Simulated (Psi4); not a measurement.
# SiH4 (silane): BLYP/cc-pVTZ

What is the energy change on altering one bond length of SiH4 (silane) at BLYP/cc-pVTZ? 

The results are computed with Psi4 1.11.

2 further runs of the same task are left out: 2 that didn't finish.

**What is known from experiment.**

All values here are for the gas-phase molecule and come from reference works, so they suit general comparison rather than fine tests. The Si–H bond length is given as 1.480 ± 0.005 Å [3], with 1.479 Å [1] and 1.481 Å [2] beside it.

The vibrational fundamentals include the symmetric stretch ν₁ (a₁) at 2187.0 cm⁻¹, the antisymmetric stretch ν₃ (t₂) at 2190.6 cm⁻¹ and the bend ν₄ (t₂) at 914.2 cm⁻¹ [7]. Anharmonicity puts the observed stretches roughly 80 cm⁻¹ below harmonic frequencies, far more than the gap between the two.

The standard enthalpy of formation of the gas is 34.3 kJ/mol [4]; another compilation gives 8.2 kcal/mol at 298.15 K [6], which is the same value within rounding. Relative to a static reaction energy from solid silicon and H₂, zero-point motion raises the enthalpy by about 20 kJ/mol, and thermal terms at room temperature lower it by about 10 kJ/mol.

The first ionisation energy is 11.00 ± 0.02 eV [10]. This corresponds to the adiabatic threshold; vertical ionisation lies more than 1 eV higher, because the cation distorts strongly from the tetrahedral shape.

For the Si 2p core level, Rydberg series limits in soft X-ray absorption lie at 107.2 eV (2p₃/₂) and 107.8 eV (2p₁/₂) [9]. The difference of 0.6 eV is the spin-orbit splitting. Photoelectron spectroscopy gives a Si 2p binding energy of 107.1 eV [12], slightly below both limits.

Gas-kinetic measurements give Arrhenius activation energies for hydrogen abstraction. For attack by CF₃ they are 4.9 kcal/mol with SiH₄ and 6.0 kcal/mol with SiD₄; for CH₃ they are 6.9 and 8.2 kcal/mol [8]. Deuteration thus raises the activation energy by 1.1 and 1.3 kcal/mol, in the direction expected from the lower zero-point energy of the Si–D bond. These are fitted rate parameters, not classical barrier heights.

The remaining values are less secure. The bend ν₂ (e) is listed at 974.6 cm⁻¹ [7], a little above the usual value of about 970 cm⁻¹. Stretching frequencies of 2180 cm⁻¹ (symmetric) and 2183 cm⁻¹ (antisymmetric) [1] are old and several cm⁻¹ too low. A formation enthalpy of 30.54 kJ/mol [5] is likewise an older figure, below the now usual 34 kJ/mol. The average dipole polarizability of 5.44 × 10⁻²⁴ cm³ [11] is unusually high, the usual value being about 4.8 × 10⁻²⁴ cm³.

Sources

[1] a printed reference work, on XH stretching frequencies of simple hydrides
[2] a printed reference work, on equilibrium geometries of small hydride molecules
[3] a printed reference work, on bond lengths and angles of inorganic molecules
[4] a printed reference work, on standard thermodynamic data of inorganic substances
[5] a printed reference work, on standard thermochemical data of inorganic and organic substances
[6] a printed reference work, on standard thermochemical properties of inorganic compounds
[7] a printed reference work, on vibrational frequencies of small polyatomic molecules
[8] a printed reference work, on gas-phase hydrogen abstraction by radicals from silanes
[9] a printed reference work, on synchrotron absorption and photoionization spectroscopy of molecules
[10] a printed reference work, on ionisation energies of gas-phase atoms and small molecules
[11] a printed reference work, on average electric dipole polarizabilities of molecules
[12] a printed reference work, on core-level binding energies from photoelectron spectroscopy

This is context; the session makes no direct comparison.

## (1) The molecule

SiH4: 5 atoms, total charge 0, spin state singlet. As SMILES, `[SiH4]`. The coordinates come from a PBE0-D4/def2-TZVP relaxation.

Bond lengths: Si1–H2 1.485 Å, Si1–H3 1.485 Å, Si1–H4 1.485 Å, Si1–H5 1.485 Å. Angles: H2–Si1–H3 109.5°, H2–Si1–H4 109.5°, H2–Si1–H5 109.5°, H3–Si1–H4 109.5°, H3–Si1–H5 109.5°, H4–Si1–H5 109.5°.

## (2) Energy and gradient at BLYP/cc-pVTZ

Contents of h4si.json:

```json
{
  "schema_name": "qcschema_input",
  "schema_version": 1,
  "molecule": {
    "schema_name": "qcschema_molecule",
    "schema_version": 2,
    "symbols": ["Si", "H", "H", "H", "H"],
    "geometry": [0.0, 0.0, -0.00018897, 1.828499, -1.30088746, 1.683557, -2.51522547, 0.0848487, 1.23966034, -0.19861022, -1.39896425, -2.42376273, 0.88533669, 2.61500301, -0.49926564],
    "molecular_charge": 0,
    "molecular_multiplicity": 1,
    "fix_symmetry": "c1"
  },
  "driver": "gradient",
  "model": {
    "method": "blyp",
    "basis": "cc-pVTZ"
  },
  "keywords": {
    "puream": true,
    "e_convergence": 1e-09,
    "d_convergence": 1e-08,
    "scf_type": "pk",
    "dft_radial_points": 99,
    "dft_spherical_points": 590,
    "scf_properties": ["LOWDIN_CHARGES", "MAYER_INDICES", "QUADRUPOLE"]
  }
}
```

Run with:

```console
$ psi4 --qcschema h4si.json -n 1 --memory 1600MB
```

stdout:

```text
[...]
  Running in c1 symmetry.
[...]
  Nuclear repulsion =   21.270588284971325
[...]
  Multiplicity = 1
[...]
  Nalpha       = 9
  Nbeta        = 9
[...]
    Number of basis functions: 90
[...]
   @RKS iter   1:  -291.79979478106776   -2.73453e-01   3.98590e-03 ADIIS/DIIS
[...]
   @RKS iter   8:  -291.87559281960307   -4.54747e-13   7.74763e-09 DIIS
[...]
    Orbital Energies [Eh]
    ---------------------
    Doubly Occupied:
       1A    -65.486592     2A     -5.054628     3A     -3.472673
       4A     -3.472673     5A     -3.472672     6A     -0.489630
       7A     -0.309764     8A     -0.309746     9A     -0.309731
[...]
  @RKS Final Energy:  -291.87559281960307
   => Energetics <=
    Nuclear Repulsion Energy =             21.2705882849713248
    One-Electron Energy =                -445.5896391906484837
    Two-Electron Energy =                 154.7846155245144928
    DFT Exchange-Correlation Energy =     -22.3411574384404297
    Empirical Dispersion Energy =           0.0000000000000000
    VV10 Nonlocal Energy =                  0.0000000000000000
    Total Energy =                       -291.8755928196030709
[...]
 Multipole Moments:
 ------------------------------------------------------------------------------------
     Multipole            Electronic (a.u.)      Nuclear  (a.u.)        Total (a.u.)
 ------------------------------------------------------------------------------------
 L = 1.  Multiply by 2.5417464519 to convert [e a0] to [Debye]
 Dipole X            :         -0.0000013            0.0000000           -0.0000013
 Dipole Y            :         -0.0000079            0.0000000           -0.0000079
 Dipole Z            :         -0.0006040            0.0004094           -0.0001946
 Magnitude           :                                                    0.0001948
 L = 2.  Multiply by 1.3450342976 to convert [e a0^2] to [Debye ang]
 Quadrupole XX       :        -22.9487905           10.4930348          -12.4557556
 Quadrupole XY       :         -0.0008691            0.0009217            0.0000525
[...]
  -Total Gradient:
     Atom            X                  Y                   Z
    ------   -----------------  -----------------  -----------------
       1       -0.000002775422    -0.000016527106    -0.000031637262
       2       -0.001203603010     0.000853839699    -0.001095753354
       3        0.001649753659    -0.000058791637    -0.000802347323
       4        0.000130230388     0.000919105599     0.001599242718
       5       -0.000573625692    -0.001697876436     0.000330537305
[...]
```

The result, in JSON:

```text
{
 "driver": "gradient",
 "model": {
  "method": "blyp",
  "basis": "cc-pVTZ"
 },
 "success": true,
 "return_result": [-2.775422417995383e-06, -1.652710623672558e-05, -3.163726199016479e-05, -0.001203603009598514, 0.000853839698786385, -0.0010957533543467929, 0.0016497536589718531, -5.8791637346396024e-05, -0.0008023473227787015, 0.00013023038823785013, 0.0009191055992855413, 0.0015992427179558344, -0.0005736256924102692, -0.0016978764357002962, 0.00033053730451518964],
 "properties": {
  "calcinfo_nbasis": 90,
  "calcinfo_nmo": 90,
  "calcinfo_nalpha": 9,
  "calcinfo_nbeta": 9,
  "calcinfo_natom": 5,
  "nuclear_repulsion_energy": 21.270588284971325,
  "return_energy": -291.87559281960307,
  "return_gradient": [-2.775422417995383e-06, -1.652710623672558e-05, -3.163726199016479e-05, -0.001203603009598514, 0.000853839698786385, -0.0010957533543467929, 0.0016497536589718531, -5.8791637346396024e-05, -0.0008023473227787015, 0.00013023038823785013, 0.0009191055992855413, 0.0015992427179558344, -0.0005736256924102692, -0.0016978764357002962, 0.00033053730451518964],
  "scf_one_electron_energy": -445.5896391906485,
  "scf_two_electron_energy": 154.7846155245145,
  "scf_xc_energy": -22.34115743844043,
  "scf_dipole_moment": [-1.3138909718823921e-06, -7.868784814929475e-06, -0.000194629677043201],
  "scf_total_energy": -291.87559281960307,
  "scf_total_gradient": [-2.775422417995383e-06, -1.652710623672558e-05, -3.163726199016479e-05, -0.001203603009598514, 0.000853839698786385, -0.0010957533543467929, 0.0016497536589718531, -5.8791637346396024e-05, -0.0008023473227787015, 0.00013023038823785013, 0.0009191055992855413, 0.0015992427179558344, -0.0005736256924102692, -0.0016978764357002962, 0.00033053730451518964],
  "scf_iterations": 8
 }
}
```

Run time: 12 s. Hardware: 1 thread of AMD EPYC 9R45 (Zen 5), shared host; peak memory 0.89 GiB.

## (3) The distorted shape at the same level

Contents of job.in:

```
memory 1600 mb

molecule geom {
  0 1
  Si    -0.374786    -1.106999     0.211172
  H      0.592814    -1.795399     1.102172
  H     -1.705786    -1.062099     0.867272
  H     -0.479886    -1.847299    -1.071328
  H      0.468500     1.383800    -0.264200
  symmetry c1
}

set globals {
  basis                cc-pVTZ
  puream               true
  e_convergence        1e-09
  d_convergence        1e-08
  scf_type             pk
  dft_radial_points    99
  dft_spherical_points 590
}

E = gradient('blyp')
print_variables()
```

Run with:

```console
$ psi4 -n 1 job.in job.out
```

job.out:

```text
[...]
  Running in c1 symmetry.
[...]
  Nuclear repulsion =   18.856460804808734
[...]
  Multiplicity = 1
[...]
  Nalpha       = 9
  Nbeta        = 9
[...]
    Number of basis functions: 90
[...]
   @RKS iter   1:  -291.65985278171468   -2.72159e-01   4.31723e-03 ADIIS/DIIS
[...]
   @RKS iter  11:  -291.76569646845525   -3.58682e-11   2.53744e-09 DIIS
[...]
    Orbital Energies [Eh]
    ---------------------
    Doubly Occupied:
       1A    -65.535530     2A     -5.097419     3A     -3.518758
       4A     -3.514464     5A     -3.514463     6A     -0.495737
       7A     -0.330250     8A     -0.330220     9A     -0.230460
[...]
  @RKS Final Energy:  -291.76569646845525
   => Energetics <=
    Nuclear Repulsion Energy =             18.8564608048087337
    One-Electron Energy =                -440.2628589450603158
    Two-Electron Energy =                 151.8367524974892433
    DFT Exchange-Correlation Energy =     -22.1960508256928932
    Empirical Dispersion Energy =           0.0000000000000000
    VV10 Nonlocal Energy =                  0.0000000000000000
    Total Energy =                       -291.7656964684552463
[...]
 Multipole Moments:
 ------------------------------------------------------------------------------------
     Multipole            Electronic (a.u.)      Nuclear  (a.u.)        Total (a.u.)
 ------------------------------------------------------------------------------------
 L = 1.  Multiply by 2.5417464519 to convert [e a0] to [Debye]
 Dipole X            :         -0.5178615            0.3068421           -0.2110194
 Dipole Y            :         -1.5296232            0.9063142           -0.6233090
 Dipole Z            :          0.2913781           -0.1725617            0.1188164
 Magnitude           :                                                    0.6687007
[...]
  -Total Gradient:
     Atom            X                  Y                   Z
    ------   -----------------  -----------------  -----------------
       1       -0.010032585676    -0.029643414032     0.005624775816
       2       -0.003381983606    -0.003286537387    -0.000796184599
       3        0.000958617083    -0.004672526461    -0.000351075303
       4       -0.001353329993    -0.003184669489     0.003304753799
       5        0.013809163174     0.040787056972    -0.007782406812
[...]
```

Wall time 12 s (1 thread of AMD EPYC 9R45 (Zen 5), shared host); peak memory 1.2 GiB.

## (4) Summary of results

At BLYP/cc-pVTZ:

| quantity | value |
| --- | --- |
| first shape: total energy | -291.87559 Eh |
| first shape: dipole moment | 0.00 D |
| first shape: HOMO energy | -8.43 eV |
| first shape: LUMO energy | 0.43 eV |
| first shape: HOMO–LUMO gap | 8.86 eV |
| first shape: largest force on an atom | 0.095 eV/Å |
| distorted shape: total energy | -291.76570 Eh |
| distorted shape: dipole moment | 1.70 D |
| distorted shape: HOMO energy | -6.27 eV |
| distorted shape: LUMO energy | -3.56 eV |
| distorted shape: HOMO–LUMO gap | 2.71 eV |
| distorted shape: largest force on an atom | 2.250 eV/Å |
| energy change with the Si1–H5 bond stretched from 1.485 to 2.672 Å | 2.990 eV |

In words: One bond (distorted shape) is far stretched, which a spin-restricted single reference describes badly; a broken-symmetry solution may lie lower. With the Si1–H5 bond stretched from 1.485 to 2.672 Å the energy rises by 2.99 eV (289 kJ/mol). The first shape isn't relaxed at this level, so the change isn't measured from a minimum. A restricted reference can't describe the breaking bond well at this length.
